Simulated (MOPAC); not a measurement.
# C3H9N (trimethylamine) at PM6-ORG

What is the vertical ionisation energy of C3H9N (trimethylamine) at PM6-ORG? 

Program for the calculation: MOPAC 23.2.5.

6 further runs of the same task are left out: 6 set aside as unsound or not needed.

**What is known from experiment.**

Trimethylamine, N(CH₃)₃: measured properties of the free molecule

In trimethylamine three methyl groups are joined to nitrogen by single bonds in a pyramid, with a lone pair at the apex. All the values below are compiled ones from reference works. For the skeleton, a C–N length of 1.47 Å and a C–N–C angle of 109° are given [6]; both are old, rounded values, and later work gives a slightly shorter bond and an angle of about 111°, so they are no test of a computed geometry.

The pyramid leaves a small total dipole moment, 0.612 D [2]. The first electron is removed from the lone pair, with an adiabatic ionization energy of 7.82 eV and a vertical one of 8.53 eV [1]. The difference of 0.71 eV reflects the flattening of the pyramid in the cation, so a calculation at the fixed neutral geometry belongs beside the vertical value only.

The methyl protons give an NMR shift of 2.1 ppm [5], suited to a coarse comparison.

For the gas at 298.15 K, the formation enthalpy from the elements is −5.81 kcal/mol and the standard entropy 68.6 cal/(mol K) [3]. Combustion of the gas to CO₂, N₂ and liquid water has an enthalpy of −2443.1 kJ/mol [4]. With the usual formation enthalpies of CO₂ and water, this leads to a formation enthalpy less negative than the listed one, which is an older value, by about 0.6 kJ/mol.

Sources

[1] a printed reference work, on ionization energies and electron affinities of organic molecules
[2] a printed reference work, on electric dipole moments of carbon-containing molecules
[3] a printed reference work, on physical properties and handling of methylamines
[4] a printed reference work, on combustion and vaporisation enthalpies of simple compounds
[5] a printed reference work, on proton NMR shifts, units and azeotrope tables
[6] a printed reference work, on structures of covalent nitrogen compounds and metal amides

The runs below aren't set against these values.

### Step 1. Starting point

C3H9N: 13 atoms, total charge 0, spin state singlet. SMILES: `CN(C)C`. The shape was relaxed beforehand at PM6-ORG.

Bond lengths: C1–N2 1.478 Å, N2–C3 1.478 Å, N2–C4 1.478 Å, C1–H5 1.106 Å, C1–H6 1.106 Å, C1–H7 1.108 Å, C3–H8 1.106 Å, C3–H9 1.107 Å, C3–H10 1.106 Å, C4–H11 1.106 Å, C4–H12 1.106 Å, C4–H13 1.107 Å. Some angles: C1–N2–C3 110.0°, C1–N2–C4 110.0°, C3–N2–C4 110.0°, N2–C1–H5 110.1°, N2–C1–H6 110.1°, N2–C1–H7 115.5°, N2–C3–H8 110.1°, N2–C3–H9 115.5°, N2–C3–H10 110.1°, N2–C4–H11 110.1°.

### Step 2. Vibrational wavenumbers at PM6-ORG

job.mop reads:

```
PM6-ORG FORCE SINGLET THERMO(200,600,200) CHARGE=0 AUX(PRECISION=6) THREADS=1
job C3H9N

C -0.521112 1 1.028351 1 -0.795296 1
N -0.461019 1 -0.036208 1 0.228089 1
C 0.556001 1 0.299653 1 1.246521 1
C -0.131511 1 -1.329150 1 -0.407385 1
H -1.309253 1 0.799351 1 -1.536172 1
H -0.807265 1 1.988848 1 -0.328252 1
H 0.416945 1 1.203124 1 -1.357493 1
H 0.288492 1 1.245432 1 1.753024 1
H 1.590983 1 0.411089 1 0.868450 1
H 0.576325 1 -0.476412 1 2.033850 1
H -0.912517 1 -1.601929 1 -1.140962 1
H -0.125463 1 -2.134591 1 0.350095 1
H 0.841587 1 -1.367322 1 -0.934726 1
```

The run is started by

```sh
$ mopac job.mop
```

job.out, cut to the lines that bear on the results:

```text
MOPAC v23.2.5
PM6-ORG CALCULATION RESULTS
[...]
           Empirical Formula: C3 H9 N  =    13 atoms
      MOLECULAR POINT GROUP   :   C3v
[...]
 DIPOLE           X         Y         Z       TOTAL
 POINT-CHG.    -0.237     0.338    -0.601     0.729
 HYBRID        -0.262     0.374    -0.664     0.806
 SUM           -0.499     0.712    -1.265     1.535
          GRADIENT NORM =   0.09995
[...]
          ZERO POINT ENERGY      67.970 KCAL/MOL
[...]
 FREQUENCY           183.80         C  3 -- H 10         +16.8% (201.5%)      0.0%
[...]
 FREQUENCY           187.13         C  3 -- H 10         +11.1% (149.8%)      0.3%
[...]
 FREQUENCY          2817.96         C  4 -- H 13         +37.1% ( 61.5%)     99.5%
[...]
 FREQUENCY          2819.37         C  1 -- H  7         +20.7% ( 45.9%)     99.5%
[...]
 FREQUENCY          2821.21         C  3 -- H 10         +16.2% ( 40.7%)     96.5%
[...]
 FREQUENCY          2825.46         C  4 -- H 12         +29.3% ( 54.7%)     96.7%
[...]
   TEMP. (K)   PARTITION FUNCTION   H.O.F.    ENTHALPY  HEAT CAPACITY ENTROPY
                                   KCAL/MOL   CAL/MOLE    CAL/K/MOL  CAL/K/MOL
 298.00  VIB.     0.7637D+01                  1852.6325    14.1709    10.2570
         ROT.     0.1553D+05                   888.2803     2.9808    22.1585
         INT.     0.1186D+06                  2740.9128    17.1517    32.4155
         TRA.     0.4394D+27                  1480.4672     4.9680    38.1486
         TOT.                       -8.485    4221.3800    22.1197    70.5641
 200.00  VIB.     0.2867D+01                   751.3153     8.5794     5.8494
         ROT.     0.8539D+04                   596.1613     2.9808    20.9698
[...]
           FORCE CONSTANT IN CARTESIAN COORDINATES (Millidynes/A)
    ATOM   CHEMICAL       X               Y               Z
   NUMBER   SYMBOL  FORCE CONSTANT  FORCE CONSTANT  FORCE CONSTANT
      1       C        8.031001        7.748982        7.507824
      2       N        8.482635        7.987048        5.888020
      3       C        7.815724        7.964258        7.507824
      4       C        7.815730        7.768963        7.703113
      5       H        1.339383        3.588324        0.419564
      6       H        1.339571        1.148284        2.859415
      7       H        1.652051        1.115338        2.603554
      8       H        0.780292        1.707564        2.859414
      9       H        0.698927        2.068459        2.603557
     10       H        4.178089        0.749619        0.419562
[...]
 * JOB ENDED NORMALLY *
[...]
```

It took 0.1 s on 1 thread of Arm Neoverse N1, shared host.

### Step 3. The doublet cation: the energy at PM6-ORG

c3h9n.mop reads:

```
PM6-ORG UHF DISP CHARGE=1 1SCF AUX(PRECISION=6) THREADS=1
C3H9N, PM6-ORG

C     -0.521112 1     1.028351 1    -0.795296 1
N     -0.461019 1    -0.036208 1     0.228089 1
C      0.556001 1     0.299653 1     1.246521 1
C     -0.131511 1    -1.329150 1    -0.407385 1
H     -1.309253 1     0.799351 1    -1.536172 1
H     -0.807265 1     1.988848 1    -0.328252 1
H      0.416945 1     1.203124 1    -1.357493 1
H      0.288492 1     1.245432 1     1.753024 1
H      1.590983 1     0.411089 1     0.868450 1
H      0.576325 1    -0.476412 1     2.033850 1
H     -0.912517 1    -1.601929 1    -1.140962 1
H     -0.125463 1    -2.134591 1     0.350095 1
H      0.841587 1    -1.367322 1    -0.934726 1
```

The run is started by

```sh
$ mopac c3h9n.mop
```

c3h9n.out, cut to the lines that bear on the results:

```text
MOPAC v23.2.5
PM6-ORG CALCULATION RESULTS
[...]
           Empirical Formula: C3 H9 N  =    13 atoms
      MOLECULAR POINT GROUP   :   C3v
[...]
     SCF FIELD WAS ACHIEVED
[...]
                              SUM =        186.23066 KCAL/MOL = FINAL HEAT OF FORMATION
          TOTAL ENERGY            =       -662.13608 EV
          ELECTRONIC ENERGY       =      -2543.48378 EV
          CORE-CORE REPULSION     =       1881.34770 EV
          COSMO AREA              =        110.53 SQUARE ANGSTROMS
          COSMO VOLUME            =         97.45 CUBIC ANGSTROMS
          IONIZATION POTENTIAL    =         17.579581 EV
          ALPHA SOMO LUMO (EV)    =        -17.580 -4.452
          BETA  SOMO LUMO (EV)    =        -19.095 -8.038
          NO. OF ALPHA ELECTRONS  =         13
          NO. OF BETA  ELECTRONS  =         12
          MOLECULAR WEIGHT        =         59.1108         POINT GROUP:  C3v
[...]
              NET ATOMIC CHARGES AND DIPOLE CONTRIBUTIONS
  ATOM NO.   TYPE          CHARGE      No. of ELECS.   s-Pop       p-Pop
    1          C          -0.086352        4.0864     1.00641     3.07994
    2          N           0.181637        4.8184     1.64420     3.17416
    3          C          -0.086270        4.0863     1.00643     3.07984
    4          C          -0.086328        4.0863     1.00639     3.07994
    5          H           0.114449        0.8856     0.88555
    6          H           0.114464        0.8855     0.88554
    7          H           0.130191        0.8698     0.86981
    8          H           0.114483        0.8855     0.88552
    9          H           0.130182        0.8698     0.86982
   10          H           0.114422        0.8856     0.88558
   11          H           0.114451        0.8855     0.88555
   12          H           0.114475        0.8855     0.88552
[...]
 DIPOLE           X         Y         Z       TOTAL
 POINT-CHG.     0.734     0.062    -0.366     0.823
 HYBRID        -0.219    -0.018     0.109     0.245
 SUM            0.515     0.043    -0.257     0.577
[...]
                    (S**2)  =    0.758241
[...]
 * JOB ENDED NORMALLY *
[...]
```

It took 0.04 s on 1 thread of Arm Neoverse N1, shared host.

### Step 4. Outcome

Level: PM6-ORG.

| quantity | value |
| --- | --- |
| run 2, PM6-ORG: heat of formation | -8.5 kcal/mol |
| run 2, PM6-ORG: lowest harmonic wavenumber | 184 cm⁻¹ |
| run 2, PM6-ORG: highest harmonic wavenumber | 2825 cm⁻¹ |
| run 2, PM6-ORG: zero-point energy | 284.4 kJ/mol |
| doublet cation: total energy | -24.33305 Eh |
| doublet cation: HOMO energy (over α and β) | -17.58 eV |
| doublet cation: LUMO energy (over α and β) | -8.04 eV |
| doublet cation: dispersion energy | -86.58 kJ/mol |
| doublet cation: heat of formation | 186.2 kcal/mol |
| doublet cation: ⟨S²⟩ | 0.758 |
| vertical ionisation energy (to the doublet cation) | 8.444 eV |

In words: The vertical ionisation energy comes to 8.44 eV (815 kJ/mol). All 33 modes (run 2, PM6-ORG) are real, so the shape is a minimum at this level.
